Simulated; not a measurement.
# F2 (fluorine) at CCSD/cc-pVTZ

What is the vertical singlet–triplet gap of F2 (fluorine) at CCSD/cc-pVTZ? 

The calculation is run with an electronic-structure code.

18 further runs of the same task are left out: 18 set aside as unsound or not needed.

**What is known from experiment.**

The values below, for gaseous F₂ in its electronic ground state, are compiled in reference works and serve as a guide rather than as fine tests. The bond dissociation energy is given as 37.8 kcal/mol at 298 K [1], 156 kJ/mol [3] and 1.66 eV [2]. The last exceeds the usual zero-kelvin value of 1.60 eV by about the zero-point energy. A static calculation without spin–orbit coupling gives a well deeper than the zero-kelvin dissociation energy by about 0.09 eV: some 0.06 eV is zero-point energy, and 0.03 eV comes from the spin–orbit lowering of the two separated atoms. The dissociation enthalpy at 298 K lies about 0.04 eV above the zero-kelvin value.

The equilibrium bond length is 1.4119 Å from Raman spectroscopy [4], also listed as 1.41 Å [2]. An old value of 1.435 Å [5] is too long. The rotational constant, 0.89 cm⁻¹ [9], agrees with the shorter distance; the longer one would give about 0.86 cm⁻¹.

For the stretching vibration, the harmonic constant is 916.6 cm⁻¹ [2], and this is the number to set beside a harmonic calculation. An older value of 892 cm⁻¹ [8] lies near the observed fundamental, which anharmonicity places some 20 cm⁻¹ below the harmonic constant.

The first ionisation energy is 15.686 eV [2] or, rounded, 15.7 eV [6]; an old value of 15.83 eV [7] is high against the usual 15.7 eV. The electron affinity is 2.96 eV [10], an older value slightly below the usual 3.0–3.1 eV. It is to be compared with a calculation in which the anion is relaxed to its own, much longer bond length. The polarizability volume is 1.3 Å³ [11], a rounded older value.

Sources

[1] a printed reference work, on bond dissociation energies of gaseous molecules
[2] a printed reference work, on atomic polarizabilities and spectroscopic constants of diatomic molecules
[3] a printed reference work, on preparation and properties of halogen fluorides
[4] a printed reference work, on bond lengths and angles of gas-phase inorganic molecules
[5] a printed reference work, on semiempirical orbital calculations compared with observed diatomic molecules
[6] a printed reference work, on Hartree-Fock wave functions of diatomic molecules
[7] a printed reference work, on ionisation energies of atoms and small molecules
[8] a printed reference work, on real-space finite-difference calculations of diatomic molecules
[9] a printed reference work, on rotational energy levels and spectroscopy of linear molecules
[10] a printed reference work, on molecular dipole moments, polarizabilities and electron affinities
[11] a printed reference work, on intermolecular forces, dipole moments and molecular polarizabilities

The runs below aren't set against these values.

**1. The system as given**

The species is F2 (2 atoms), meant as a singlet with charge 0. As SMILES, `FF`. The coordinates come from a PBE0-D4/def2-TZVP relaxation.

Bond lengths: F1–F2 1.376 Å.

**2. The energy at CCSD/cc-pVTZ**

Input file run.yaml:

```yaml
crystal:
  periodic: [false, false, false]
  atoms:
    - {symbol: F, position_ang: [-0.583900, 0.212400, -0.295000]}
    - {symbol: F, position_ang: [0.583900, -0.212400, 0.295000]}
basis:
  gaussian: {orbitals: cc-pVTZ}
correlation: {method: ccsd, frozen_orbitals: {F: 1}}
accuracy: high
scf: {omitted_lower_state_checks: [cluster_reference, increment]}
```

Command:

```bash
dft run run.yaml --threads 1 --pin off --max-ram 3480MiB --events-out events.jsonl --progress --plain --runs-dir runs
```

The program printed, shortened:

```text
Warning: RAYON_NUM_THREADS=1 ignored (pool sized by the plan → 1); use --threads N
Functional definition: HF
  name "HF"
[...]
852 factors; integrals over basis functions are off by at most 2.5e-9 eV
[...]
mean field -5408.42664666 eV, -198.7560133014 hartree, gradient 4.5e-8 eV, S^2 0.000000; 0 other end points of the search recorded, 0 dependent functions left out; unrestricted orbitals would lower it
2 core orbitals not correlated: weight in the atoms' cores, before any rotation towards them, 1.000 or more for the frozen orbitals, at most 0.000 for the correlated occupied ones
reference -5408.42664666 eV, -198.7560133014 hartree; 7, 7 occupied and 51, 51 virtual orbitals, 852 factors
second order -14.10330238 eV of doubles, -0.00000000 eV of singles
cycle   1  -13.78892372 eV  change    3.1e-1 eV  update   6.6e-2
[...]
cycle  21  -14.20554077 eV  change  -3.8e-10 eV  update  2.0e-10
Total energy: -5422.63218742 eV, -199.2780572957 hartree
Checks for a lower state left out: cluster_reference, increment
```

Wall time 1.4 s (1 thread of Intel Xeon Platinum 8488C (Sapphire Rapids), shared host); peak memory 0.19 GiB.

**3. The triplet at the same level**

Input file input.yaml:

```yaml
crystal:
  periodic: [false, false, false]
  atoms:
    - symbol: F
      position_ang: [-0.583900, 0.212400, -0.295000]
    - symbol: F
      position_ang: [0.583900, -0.212400, 0.295000]
basis:
  gaussian: {orbitals: cc-pVTZ}
magnetization: {spin_polarized: true, initial_magnetization: 2}
scf: {omitted_lower_state_checks: [cluster_reference, increment]}
correlation: {method: ccsd, frozen_orbitals: {F: 1}}
accuracy: high
```

Command:

```bash
dft run input.yaml --threads 1 --pin off --max-ram 3480MiB --events-out events.jsonl --progress --plain --runs-dir runs
```

The program printed, shortened:

```text
Warning: RAYON_NUM_THREADS=1 ignored (pool sized by the plan → 1); use --threads N
Functional definition: HF
  name "HF"
[...]
852 factors; integrals over basis functions are off by at most 2.5e-9 eV
[...]
mean field -5405.44343891 eV, -198.6463824390 hartree, gradient 9.6e-8 eV, S^2 2.018720; 7 other end points of the search recorded, 0 dependent functions left out
2 core orbitals not correlated: weight in the atoms' cores, before any rotation towards them, 1.000 or more for the frozen orbitals, at most 0.000 for the correlated occupied ones
reference -5405.44343891 eV, -198.6463824390 hartree; 8, 6 occupied and 50, 52 virtual orbitals, 852 factors
second order -12.25945258 eV of doubles, -0.00000000 eV of singles
cycle   1  -12.41255655 eV  change   -1.5e-1 eV  update   9.4e-2
[...]
cycle  22  -13.23520366 eV  change   6.7e-10 eV  update  2.2e-10
Total energy: -5418.67864258 eV, -199.1327672025 hartree
Checks for a lower state left out: cluster_reference, increment
```

It took 6.3 s on 1 thread of Intel Xeon Platinum 8488C (Sapphire Rapids), shared host; peak memory 0.29 GiB.

**4. Summary of results**

Level: CCSD/cc-pVTZ, 2 core orbitals frozen.

```
                                            quantity          value
                               singlet: total energy  -199.27806 Eh
singlet: correlation energy (2 core orbitals frozen)     -522.0 mEh
                              singlet: T1 diagnostic          0.010
                               triplet: total energy  -199.13277 Eh
triplet: correlation energy (2 core orbitals frozen)     -486.4 mEh
          triplet: ⟨S²⟩ of the reference determinant          2.019
                              triplet: T1 diagnostic          0.075
    vertical energy of the triplet above the singlet       3.954 eV
```

**Reading.** At this shape the triplet lies 3.95 eV (381 kJ/mol) above the singlet. The restricted solution (singlet) is unstable to spin breaking: an unrestricted one lies lower. The T1 diagnostic (triplet) of 0.075 is above the customary mark for such species, so a single reference may not serve.
